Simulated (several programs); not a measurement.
What each method gives for ZnS (zincblende)

Measured values to be reproduced:
- band gap: 3.72 eV (direct gap; 300 K; a printed reference work on semiconductor band gaps, excitons and lattice parameters)
- volume: 19.78 Å³ an atom (from the lattice constants; cubic lattice parameter; 300 K; a printed reference work on general properties of tetrahedral semiconductors)

ZnS (zincblende), relaxed with r2SCAN in the unnamed code, was computed with several methods. It is cubic, F-43m (No. 216); a = 5.388 Å in the conventional setting, 19.55 Å³ an atom. Zn is surrounded by 4 S at 2.33 Å; S is surrounded by 4 Zn at 2.33 Å. (Simulation; spin polarisation is off.)

```cif
data_structure
_symmetry_space_group_name_H-M 'P 1'
_symmetry_Int_Tables_number 1
_cell_length_a 3.8100
_cell_length_b 3.8100
_cell_length_c 3.8100
_cell_angle_alpha 60.000
_cell_angle_beta 60.000
_cell_angle_gamma 60.000
_cell_volume 39.11
loop_
_atom_site_label
_atom_site_type_symbol
_atom_site_fract_x
_atom_site_fract_y
_atom_site_fract_z
_atom_site_occupancy
Zn1 Zn 0.00000 0.00000 0.00000 1
S1 S 0.25000 0.25000 0.25000 1
```

Gaps and times are for a single point on this cell; volume and bulk modulus come from each method's own relaxation or energy curve at fixed shape. Times are rough, from shared hosts (Arm Neoverse V1; Intel Xeon 6975P-C). A dagger marks a closed or tiny gap in a crystal that DFT finds insulating: a failure of the method or a wrong SCF state. PM6 (MOPAC), PM7 (MOPAC), GFN1-xTB (tblite), GFN2-xTB (tblite) treat a cluster of cells at its zone centre, which samples few k points: where these miss a band edge, the gap comes out too large for that reason alone. Gaps from k meshes are read at a limited set of points (mesh, symmetry points, PBE's band edges), so each method's own least gap may be somewhat smaller. Force fields have no electrons; where one was fitted to this phase, its volume and modulus reflect the fit. xTB and the PM methods were fitted mostly to molecules, and can miss a solid's gap by electronvolts. Minimal bases can be far off for gaps. Times of the plane-wave ladder aren't listed, since it ran on unlike processors and cards. GLLB-SC's gap includes the derivative discontinuity. d marks a direct gap, i an indirect one (no mark: not told apart), a dash a value that wasn't computed or didn't pass its checks.

| method | kind | gap (eV) | own volume (Å³/atom) | bulk modulus (GPa) | atoms computed | processor time |
| --- | --- | --- | --- | --- | --- | --- |
| PBEsol | semilocal | – | 19.21 | – | 2 | – |
| CdTeZnSeHgS0.sw (LAMMPS) | force field | – | 19.75 | – | 2 | – |
| light PBE (260 eV and a coarse mesh) | light plane-wave | 2.22 d | – | – | 2 | 0.4 s |
| PBE | semilocal | 2.15 d | 20.16 | 69 | 2 | – |
| non-self-consistent DFTB (CP2K) | tight binding | 1.42 i | – | – | 2 | – |
| r2SCAN | semilocal | 2.71 d | 19.55 | 79 | 2 | – |
| GFN1-xTB (tblite) | tight binding | 0.00† | – | – | cluster | – |
| LDA | semilocal | 1.90 d | 18.58 | – | 2 | – |
| GFN2-xTB (tblite) | tight binding | 1.37 | 20.86 | 48 | cluster | – |
| GLLB-SC (GPAW) | model potential | 3.65 | – | – | 2 | – |
| PBE/single zeta (GPAW) | small basis | 2.03 d | – | – | 2 | – |
| PBE/SZV (CP2K) | small basis | 2.16 d | 19.60 | 99 | 2 | – |
| PM7 (MOPAC) | semi-empirical | 2.45 | – | – | cluster | – |
| PM6 (MOPAC) | semi-empirical | 0.00† | – | – | cluster | – |
| PBE/DZVP (CP2K) | small basis | 2.13 d | 20.26 | 71 | 2 | – |
| PBE0 | hybrid | 4.04 d | – | – | 2 | – |
| HSE06 | hybrid | 3.38 d | 19.96 | – | 2 | – |
| DDH-PBE0 | hybrid | 3.41 d | – | – | 2 | – |
| Hartree-Fock | exact exchange | 10.28 d | – | – | 2 | – |
| r2SCAN0 | hybrid | 4.39 d | – | – | 2 | – |

Against HSE06 (3.38 eV) and with closed or daggered gaps left aside, the nearest gap at the points sampled is that of DDH-PBE0 (+0.03 eV) and the farthest that of Hartree-Fock (+6.90 eV). HSE06 is only a yardstick of convenience, and nearness to it can be luck.

Volumes against r2SCAN's: PBEsol -1.7 %, CdTeZnSeHgS0.sw (LAMMPS) +1.0 %, PBE +3.1 %, LDA -5.0 %, GFN2-xTB (tblite) +6.7 %, PBE/SZV (CP2K) +0.2 %, PBE/DZVP (CP2K) +3.6 %, HSE06 +2.1 %.

Runs without a result: non-self-consistent DFTB (CP2K) (relaxation).

Comparison with experiment:
- Band gap, measured 3.72 eV: light PBE (260 eV and a coarse mesh) -1.50 eV, PBE -1.57 eV, non-self-consistent DFTB (CP2K) -2.30 eV, r2SCAN -1.01 eV, GFN1-xTB (tblite) -3.72 eV, LDA -1.82 eV, GFN2-xTB (tblite) -2.35 eV, GLLB-SC (GPAW) -0.07 eV, PBE/single zeta (GPAW) -1.69 eV, PBE/SZV (CP2K) -1.56 eV, PM7 (MOPAC) -1.27 eV, PM6 (MOPAC) -3.72 eV, PBE/DZVP (CP2K) -1.59 eV, PBE0 +0.32 eV, HSE06 -0.34 eV, DDH-PBE0 -0.31 eV, Hartree-Fock +6.56 eV, r2SCAN0 +0.67 eV.
- Volume, measured 19.78 Å³ an atom: PBEsol -2.9 %, CdTeZnSeHgS0.sw (LAMMPS) -0.2 %, PBE +1.9 %, r2SCAN -1.2 %, LDA -6.1 %, GFN2-xTB (tblite) +5.5 %, PBE/SZV (CP2K) -0.9 %, PBE/DZVP (CP2K) +2.4 %, HSE06 +0.9 %.
The calculations are for a static lattice; samples hold vibrations, temperature and, in optical gaps, excitons. A measured value is shown where most reports agree with it, and only for the quantities listed.
